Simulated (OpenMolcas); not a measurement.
**PH (SMILES [PH]): a chain of runs**

We compute a series of 9 runs (ROHF/6-31G*, CASSCF(6,5)/6-31G*, CASPT2(6,5)/6-31G*, CASPT2[IPEA 0](6,5)/6-31G*, SC-NEVPT2(6,5)/6-31G*, PC-NEVPT2(6,5)/6-31G*, MC-PDFT[tPBE](6,5)/6-31G*, MRCI(6,5)/6-31G*, and more) of PH. 

The results are computed with OpenMolcas 26.06.

**Experimental background.**

The values here are for the free PH radical in the gas phase and its deuterated form PD, all taken from reference works. For the X ³Σ⁻ ground state, an equilibrium P–H bond length of 1.422 Å is tabulated [2]. Rotational analysis of the emission bands of ³¹P²H gives r₀ = 1.429 Å in the same state and 1.461 Å in the excited A ³Π state [3], so the bond lengthens by 0.032 Å on excitation. The r₀ values are effective lengths for the lowest vibrational level and include zero-point motion, which makes them longer than the equilibrium length by roughly 0.01 Å.

The rotational constants B₀, from the electronic emission spectrum, are 8.412 cm⁻¹ (X ³Σ⁻) and 8.025 cm⁻¹ (A ³Π) for ³¹P¹H, and 4.363 and 4.175 cm⁻¹ for the same two states of ³¹P²H [3]. Deuteration nearly halves B₀ because it almost doubles the reduced mass, while the drop from X to A in both isotopologues reflects the longer bond of the excited state. These constants also refer to the lowest vibrational level, and so lie slightly below the equilibrium constants.

The harmonic frequency ωₑ of the ground state is tabulated as 2380 cm⁻¹ [2], but this is an old value, and later measurements give about 2365 cm⁻¹. The electron affinity of the neutral radical is 1.03 eV [1].

Sources

[1] a printed reference work, on molecular dipole moments, polarizabilities and electron affinities
[2] a printed reference work, on ab initio calculations of small molecule properties
[3] a printed reference work, on spectroscopic constants of diatomic molecules

The runs below aren't set against these values.

**1. The molecule**

PH: 2 atoms, total charge 0, spin state triplet. SMILES: `[PH]`. The P1–H2 distance was set to 2.798 Å, away from the relaxed value.

**2. A single-point energy at ROHF/6-31G(d) (spherical functions) (run 1)**

File step1.input:

```
* HP Hartree-Fock
>>> EXPORT MOLCAS_PRINT=2

&gateway
 baslib = $CurrDir
 coord
 2
 angstrom
 P        0.000000       0.000000      -1.399030
 H        0.000000       0.000000       1.399070
 basis = 6-31Gs
 group = NoSym

&seward

&scf
 uhf
 spin = 3
 prorbitals = 1 1

&rasscf
 fileorb = $Project.UnaOrb
 spin = 3
 nactel = 2 0 0
 inactive = 7
 ras2 = 2
 outorbitals = Canonical
 orblisting = Nothing
```

The basis set 6-31G* is read from a file made from the Basis Set Exchange's data (not shown).

Started as:

```bash
export MOLCAS_MEM=1860
pymolcas step1.input > step1.log
```

The program printed (excerpt; [...] marks lines left out):

```text
--- Start Module: gateway ---
[...]
--- Stop Module: gateway /rc=_RC_ALL_IS_WELL_ ---
[...]
      Basis functions           20
[...]
--- Start Module: scf ---
[...]
       Convergence after  18 Iterations
[...]
::    Total SCF energy                               -341.1562334081
[...]
      Total spin, S                                     1.2828147665
[...]
--- Stop Module: scf /rc=_RC_ALL_IS_WELL_ ---
--- Start Module: rasscf ---
[...]
      Number of active orbitals                  2
[...]
      Spin quantum number                      1.0
[...]
      Active orbitals                            2
[...]
      Number of CSFs                             1
[...]
      Number of root(s) required                 1
[...]
      Convergence after 11 iterations
[...]
      printout of CI-coefficients larger than  0.05 for root  1
      energy=    -341.094637
      conf/sym  11     Coeff  Weight
             1  uu   1.00000 1.00000
      Natural orbitals and occupation numbers for root  1
      sym 1:   1.000000   1.000000
      ************************************************************************************************************************
      *                                                    Final results                                                     *
[...]
::    RASSCF root number  1 Total energy:   -341.09463674
[...]
      Total electronic charge=   16.000000
      Total            charge=   -0.000000
[...]
      Dipole Moment (debye):
      Origin of the operator (angstrom)=    0.0000    0.0000   -1.3109
                   X=  6.0954E-14               Y=  4.1661E-14               Z= -1.7086E+00           Total=  1.7086E+00
      Quadrupole Moment (debye*angstrom):
[...]
--- Stop Module: rasscf /rc=_RC_ALL_IS_WELL_ ---
[...]
```

Run time: 2.9 s. Hardware: 1 thread of Intel Xeon Platinum 8375C at 2.90GHz (Ice Lake), shared host; peak memory 0.37 GiB.

**3. A single-point energy at CASSCF(6,5)/6-31G(d) (spherical functions) (run 2)**

File step2.input:

```
* HP CASSCF

&GATEWAY
 BasLib
 $CurrDir
 Coord
 2
 angstrom
 P        0.000000       0.000000      -1.399030
 H        0.000000       0.000000       1.399070
 Basis
 6-31Gs
 Group
 NoSym

&SEWARD

&RASSCF
 FileOrb
 $CurrDir/step1.RasOrb
 Spin
 3
 Nactel
 6 0 0
 Inactive
 5
 Ras2
 5
 OrbListing
 Nothing
```

The basis set 6-31G* is read from a file made from the Basis Set Exchange's data (not shown).

Started as:

```bash
export MOLCAS_MEM=1860
pymolcas step2.input > step2.log
```

The program printed (excerpt; [...] marks lines left out):

```text
--- Start Module: gateway ---
[...]
--- Stop Module: gateway /rc=_RC_ALL_IS_WELL_ ---
--- Start Module: seward ---
[...]
      Basis functions           20
--- Stop Module: seward /rc=_RC_ALL_IS_WELL_ ---
--- Start Module: rasscf ---
[...]
      Number of active orbitals                  5
[...]
      Spin quantum number                      1.0
[...]
      Active orbitals                            5
[...]
      Number of CSFs                            45
[...]
      Number of root(s) required                 1
[...]
      Convergence after  7 iterations
[...]
      printout of CI-coefficients larger than  0.05 for root  1
      energy=    -341.193411
      conf/sym  11111     Coeff  Weight
             1  22uu0  -0.77308 0.59766
             8  2uduu  -0.31740 0.10074
            14  2uudu   0.18325 0.03358
            15  2uuud   0.25882 0.06699
            30  20uu2   0.44782 0.20054
      Natural orbitals and occupation numbers for root  1
      sym 1:   1.999263   1.397473   1.000000   1.000000   0.603264
      ************************************************************************************************************************
      *                                                    Final results                                                     *
[...]
::    RASSCF root number  1 Total energy:   -341.19341140
[...]
      Total electronic charge=   16.000000
      Total            charge=   -0.000000
[...]
      Dipole Moment (debye):
      Origin of the operator (angstrom)=    0.0000    0.0000   -1.3109
                   X=  8.7582E-15               Y=  2.6542E-14               Z= -1.2432E-01           Total=  1.2432E-01
      Quadrupole Moment (debye*angstrom):
[...]
--- Stop Module: rasscf /rc=_RC_ALL_IS_WELL_ ---
[...]
```

Wall time 2.3 s (1 thread of Intel Xeon Platinum 8375C at 2.90GHz (Ice Lake), shared host); peak memory 0.37 GiB.

Runs 3 to 8 aren't shown in full; the table further down has their settings and results.

**4. A single-point energy at MRACPF(6,5)/6-31G(d) (spherical functions) (run 9)**

File step9.input:

```
>>> EXPORT MOLCAS_PRINT=2

&GATEWAY
  BasLib = $CurrDir
  Coord
  2
  angstrom
  P        0.000000       0.000000      -1.399030
  H        0.000000       0.000000       1.399070
  Basis = 6-31Gs
  Group = NoSym

&SEWARD

&RASSCF
  FileOrb = $CurrDir/step2.RasOrb
  Spin = 3
  Nactel = 6 0 0
  Inactive = 5
  Ras2 = 5
  OrbListing = Nothing

&MOTRA
  LumOrb
  Frozen = 5

&GUGA
  Electrons = 6
  Spin = 3
  Inactive = 0
  Active = 5
  CIAll = 1

&MRCI
  ACPF
```

The basis set 6-31G* is read from a file made from the Basis Set Exchange's data (not shown).

Started as:

```bash
export MOLCAS_MEM=1860
pymolcas step9.input > step9.log
```

The program printed (excerpt; [...] marks lines left out):

```text
--- Start Module: gateway ---
[...]
--- Stop Module: gateway /rc=_RC_ALL_IS_WELL_ ---
[...]
      Basis functions           20
[...]
      Number of active orbitals                  5
[...]
      Spin quantum number                      1.0
[...]
      Active orbitals                            5
[...]
      Number of CSFs                            45
[...]
      Number of root(s) required                 1
[...]
      Convergence after  4 iterations
[...]
      printout of CI-coefficients larger than  0.05 for root  1
      energy=    -341.193411
      conf/sym  11111     Coeff  Weight
             1  22uu0  -0.77308 0.59766
             8  2uduu  -0.31740 0.10074
            14  2uudu   0.18325 0.03358
            15  2uuud   0.25882 0.06699
            30  20uu2   0.44782 0.20054
      Natural orbitals and occupation numbers for root  1
      sym 1:   1.999263   1.397473   1.000000   1.000000   0.603264
      ************************************************************************************************************************
      *                                                    Final results                                                     *
[...]
::    RASSCF root number  1 Total energy:   -341.19341140
[...]
      Dipole Moment (debye):
      Origin of the operator (angstrom)=    0.0000    0.0000   -1.3109
                   X=  3.6516E-15               Y=  3.2689E-14               Z= -1.2432E-01           Total=  1.2432E-01
      Quadrupole Moment (debye*angstrom):
[...]
      *** WARNING: Default frozen orbitals is overwritten by user input.
      *** Default values:   5
[...]
--- Start Module: guga ---
[...]
--- Stop Module: guga /rc=_RC_ALL_IS_WELL_ ---
--- Start Module: mrci ---
[...]
       USE THE DEFAULT ACPF G-VALUE GFAC=  0.33333333333333331
[...]
    MR ACPF CALCULATION.
[...]
            REFERENCE CI ENERGY:  -341.19341140
[...]
        ACPF CORRELATION ENERGY:    -0.07433524
                    ACPF ENERGY:  -341.26774665
[...]
      Total electronic charge=   16.000000
      Total            charge=    0.000000
[...]
  ACPF State   1     Total energy:   -341.26774665
[...]
--- Stop Module: mrci /rc=_RC_ALL_IS_WELL_ ---
[...]
```

Wall time 2.2 s (1 thread of Intel Xeon Platinum 8375C at 2.90GHz (Ice Lake), shared host); peak memory 0.37 GiB.

**5. All runs side by side**

| run | level | active rule | inactive | energy (Eh) | dipole moment (D) of the reference | wall time |
| --- | --- | --- | --- | --- | --- | --- |
| 1 | ROHF/6-31G* (spherical functions) | – | – | -341.094637 | 1.71 | 2.9 s |
| 2 | CASSCF(6,5)/6-31G* (spherical functions) | full valence | 5 | -341.193411 | 0.12 | 2.3 s |
| 3 | CASPT2(6,5)/6-31G* (spherical functions) | full valence | 5 | -341.250739 | 0.12 | 2.1 s |
| 4 | CASPT2[IPEA 0](6,5)/6-31G* (spherical functions) | full valence | 5 | -341.257721 | 0.12 | 2.3 s |
| 5 | SC-NEVPT2(6,5)/6-31G* (spherical functions) | full valence | 5 | -341.250170 | 0.12 | 2.1 s |
| 6 | PC-NEVPT2(6,5)/6-31G* (spherical functions) | full valence | 5 | -341.250315 | 0.12 | 2 s |
| 7 | MC-PDFT[tPBE](6,5)/6-31G* (spherical functions) | full valence | 5 | -341.577273 | 0.12 | 2.4 s |
| 8 | MRCI(6,5)/6-31G* (spherical functions) | full valence | 5 | -341.265530 | 0.12 | 2.3 s |
| 9 | MRACPF(6,5)/6-31G* (spherical functions) | full valence | 5 | -341.267747 | 0.12 | 2.2 s |

**6. Results**

```
                                                 quantity          value
                  run 9, MRACPF(6,5)/6-31G*: total energy  -341.26775 Eh
run 9, MRACPF(6,5)/6-31G*: dipole moment (CASSCF density)         0.12 D
```

What this shows: Below the ROHF energy at the same shape and in the same basis (6-31G*): CASSCF(6,5) -98.8 mEh; CASPT2(6,5) -156.1 mEh; CASPT2[IPEA 0](6,5) -163.1 mEh; SC-NEVPT2(6,5) -155.5 mEh; PC-NEVPT2(6,5) -155.7 mEh; MRCI(6,5) -170.9 mEh. Active-space methods hold only the correlation inside their space unless a perturbation or CI step follows. All runs together took 21 s, the longest 2.9 s.
